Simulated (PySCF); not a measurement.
**SiH3Br (SMILES [SiH3]Br) at 5 levels**

We compute a comparison of 5 runs (HF/STO-3G, B2PLYP/3-21G, CAM-B3LYP/def2-TZVP, PBE/def2-TZVP, CCSD(T)/def2-TZVP) of SiH3Br. Input form: a Python script.

The results are computed with PySCF 2.14.0.

**What is known from experiment.**

All values here refer to gaseous SiH₃Br and are taken from reference compilations.

Microwave spectroscopy gives the Si–Br bond length. One compilation lists 2.210 Å [4]; another lists 2.209 Å [3], an old value that is labelled as an equilibrium length but is probably an effective one. An effective length includes zero-point motion and would normally exceed the minimum-energy distance by a few thousandths of an ångström, more than the difference between the two entries.

Four of the molecule's six fundamentals, all from vibrational spectroscopy, are given here. The two Si–H stretches nearly coincide, with the symmetric ν₁ (a₁) at 2200 cm⁻¹ and the degenerate ν₄ (e) at 2196 cm⁻¹ [2]. The symmetric SiH₃ deformation ν₂ (a₁) lies at 930 cm⁻¹, and the Si–Br stretch ν₃ (a₁) at 430 cm⁻¹ [2]. These are observed transitions, not harmonic frequencies. Anharmonicity matters most for the Si–H stretches, whose harmonic wavenumbers lie higher by roughly 80 cm⁻¹, far more than the separation of ν₁ and ν₄.

Gas-phase measurement of the electric dipole moment gives a total of 1.33 ± 0.03 D [1].

Photoelectron spectroscopy of the gas gives a Si 2p binding energy of 108.0 eV [5], quoted as one energy for the 2p level as a whole.

Sources

[1] a printed reference work, on gas-phase electric dipole moments of inorganic molecules
[2] a printed reference work, on vibrational frequencies of small polyatomic molecules
[3] a printed reference work, on microwave rotational spectra and molecular bond lengths
[4] a printed reference work, on gas-phase molecular structures of inorganic molecules
[5] a printed reference work, on core-level binding energies from photoelectron spectroscopy

The runs below aren't set against these values.

## 1. Starting point

The species is SiH3Br (5 atoms), meant as a singlet with charge 0. As SMILES, `[SiH3]Br`. The shape is that of a PBE0-D4/def2-TZVP optimisation.

Bond lengths: Si1–Br2 2.219 Å, Si1–H3 1.481 Å, Si1–H4 1.481 Å, Si1–H5 1.481 Å. Angles: Br2–Si1–H3 108.4°, Br2–Si1–H4 108.4°, Br2–Si1–H5 108.4°, H3–Si1–H4 110.5°, H3–Si1–H5 110.5°, H4–Si1–H5 110.5°.

## 2. Energy and forces at HF/STO-3G (run 1)

calc.py reads:

```python
from pyscf import gto

mol = gto.M(
    atom=[
    ('Si', (-0.147420, 0.056100, -0.043220)),
    ('Br', (1.853020, -0.705130, 0.543250)),
    ('H', (-1.064550, -0.105170, 1.107850)),
    ('H', (-0.625550, -0.731350, -1.202270)),
    ('H', (-0.015510, 1.485560, -0.405610)),
],
    max_memory=1860,
    charge=0,
    verbose=4,
    basis='sto-3g',
    spin=0,
)

mf = mol.RHF()
mf.conv_tol = 1e-10
mf.kernel()
if not mf.converged:
    mf = mf.newton().run(mf.mo_coeff, mf.mo_occ)

energy = mf.e_tot
print('Final energy', energy)
grad = mf.nuc_grad_method().kernel()
dip = mf.dip_moment()
pop, q = mf.mulliken_pop()
```

On the command line:

```sh
$ OMP_NUM_THREADS=1 python calc.py
```

What it wrote:

```text
PySCF version 2.14.0

[... 55 lines left out ...]
converged SCF energy = -2832.05169421335
Final energy -2832.0516942133513
[... 11 lines left out ...]
Dipole moment(X, Y, Z, Debye): -2.07017,  0.78777, -0.60692
[... 36 lines left out ...]
charge of    4H =     -0.13156
```

Wall time 1.9 s (1 thread of Arm Neoverse N1, shared host); peak memory 0.12 GiB.

## 3. The energy at B2PLYP/3-21G (run 2)

input.py reads:

```python
from pyscf import gto, dft, mp

system = gto.M(
    atom='''
Si      -0.147420       0.056100      -0.043220
Br       1.853020      -0.705130       0.543250
H       -1.064550      -0.105170       1.107850
H       -0.625550      -0.731350      -1.202270
H       -0.015510       1.485560      -0.405610
''',
    verbose=4,
    basis='3-21g',
    max_memory=1860,
    charge=0,
    spin=0,
)

ks = dft.RKS(system, xc='0.53*HF + 0.47*B88, 0.73*LYP')
ks.grids.level = 5
ks.conv_tol = 1e-10
ks.kernel()
if not ks.converged:
    ks = ks.newton().run(ks.mo_coeff, ks.mo_occ)

pt = mp.MP2(ks, frozen=14).run()
etot = ks.e_tot + 0.27 * pt.e_corr
print('PT2 part  %.8f' % (0.27 * pt.e_corr))
print('Final energy', etot)
dip = ks.dip_moment()
pop, q = ks.mulliken_pop()
```

On the command line:

```sh
$ OMP_NUM_THREADS=1 python input.py
```

What it wrote:

```text
PySCF version 2.14.0

[... 71 lines left out ...]
converged SCF energy = -2850.89383849644
[... 9 lines left out ...]
Final energy -2850.9245477609807
Dipole moment(X, Y, Z, Debye): -1.76416,  0.67132, -0.51721
[... 47 lines left out ...]
charge of    4H =     -0.11812
```

It took 6.9 s on 1 thread of Arm Neoverse N1, shared host; peak memory 0.27 GiB.

Runs 3 to 4 aren't shown in full; the table further down has their settings and results.

## 4. A single-point energy at CCSD(T)/def2-TZVP (run 5)

job.py reads:

```python
from pyscf import gto, scf, cc

mol = gto.M(
    atom='''
Si  -0.147420   0.056100  -0.043220
Br   1.853020  -0.705130   0.543250
H   -1.064550  -0.105170   1.107850
H   -0.625550  -0.731350  -1.202270
H   -0.015510   1.485560  -0.405610
''',
    max_memory=1860,
    charge=0,
    verbose=4,
    basis='def2-tzvp',
)

myscf = scf.RHF(mol)
myscf.conv_tol = 1e-10
myscf.kernel()
if not myscf.converged:
    myscf = myscf.newton().run(myscf.mo_coeff, myscf.mo_occ)

mycc = cc.CCSD(myscf, frozen=14)
mycc.kernel()
e_t = mycc.ccsd_t()
energy = mycc.e_tot + e_t
print('E = %.10f Eh' % energy)
myscf.analyze()
```

On the command line:

```sh
$ OMP_NUM_THREADS=1 python job.py
```

What it wrote:

```text
PySCF version 2.14.0

[... 101 lines left out ...]
MO #5   energy= -58.5122831215293  occ= 2
[... 13 lines left out ...]
MO #19  energy= -3.1770938274196   occ= 2
[... 13 lines left out ...]
MO #33  energy= 0.274933213123923  occ= 0
[... 13 lines left out ...]
MO #47  energy= 0.670711050364959  occ= 0
[... 13 lines left out ...]
MO #61  energy= 1.36248551073012   occ= 0
[... 13 lines left out ...]
MO #75  energy= 1.8489801078159    occ= 0
[... 13 lines left out ...]
MO #89  energy= 2.65563517858988   occ= 0
[... 13 lines left out ...]
MO #103 energy= 11.1690090158997   occ= 0
[... 111 lines left out ...]
Dipole moment(X, Y, Z, Debye): -1.36628,  0.51992, -0.40056
```

Run time: 67 s. Hardware: 1 thread of Arm Neoverse N1, shared host; peak memory 0.58 GiB.

## 5. All runs side by side

```tsv
run	level	task	frozen core orbitals	energy (Eh)	dipole moment (D) of the reference	HOMO energy (eV)	LUMO energy (eV)	wall time
1	HF/STO-3G	gradient	–	-2832.051694	2.30	-8.30	9.33	1.9 s
2	B2PLYP/3-21G	energy	14	-2850.924548	1.96	-9.17	1.03	6.9 s
3	CAM-B3LYP/def2-TZVP	gradient	–	-2865.625475	1.37	-9.80	0.66	71 s
4	PBE/def2-TZVP	gradient	–	-2864.948374	1.19	-7.21	-1.24	39 s
5	CCSD(T)/def2-TZVP	energy	14	-2863.586247	1.52	-11.42	2.84	67 s
```

## 6. Outcome

| quantity | value |
| --- | --- |
| run 5: total energy | -2863.58625 Eh |
| run 5: dipole moment (Hartree–Fock density) | 1.52 D |
| run 5: HOMO energy (Hartree–Fock orbitals) | -11.42 eV |
| run 5: LUMO energy (Hartree–Fock orbitals) | 2.84 eV |
| run 5: HOMO–LUMO gap (Hartree–Fock orbitals) | 14.26 eV |
| run 5: correlation energy (14 core orbitals frozen) | -437.4 mEh |
| run 5: (T) correction | -13.30 mEh |
| run 5: T1 diagnostic | 0.008 |

Over runs 1, 2, 3, 4 the dipole moment (its size) runs from 1.19 D (PBE/def2-TZVP) to 2.30 D (HF/STO-3G). The two ends differ in method and basis. Over runs 1, 2, 3, 4 the HOMO–LUMO gap runs from 5.97 eV (PBE/def2-TZVP) to 17.63 eV (HF/STO-3G). Totals of different functionals can't be ranked against each other. In run 1 the basis is minimal, so the values are rough. All runs together took 3.1 min, the longest 71 s.
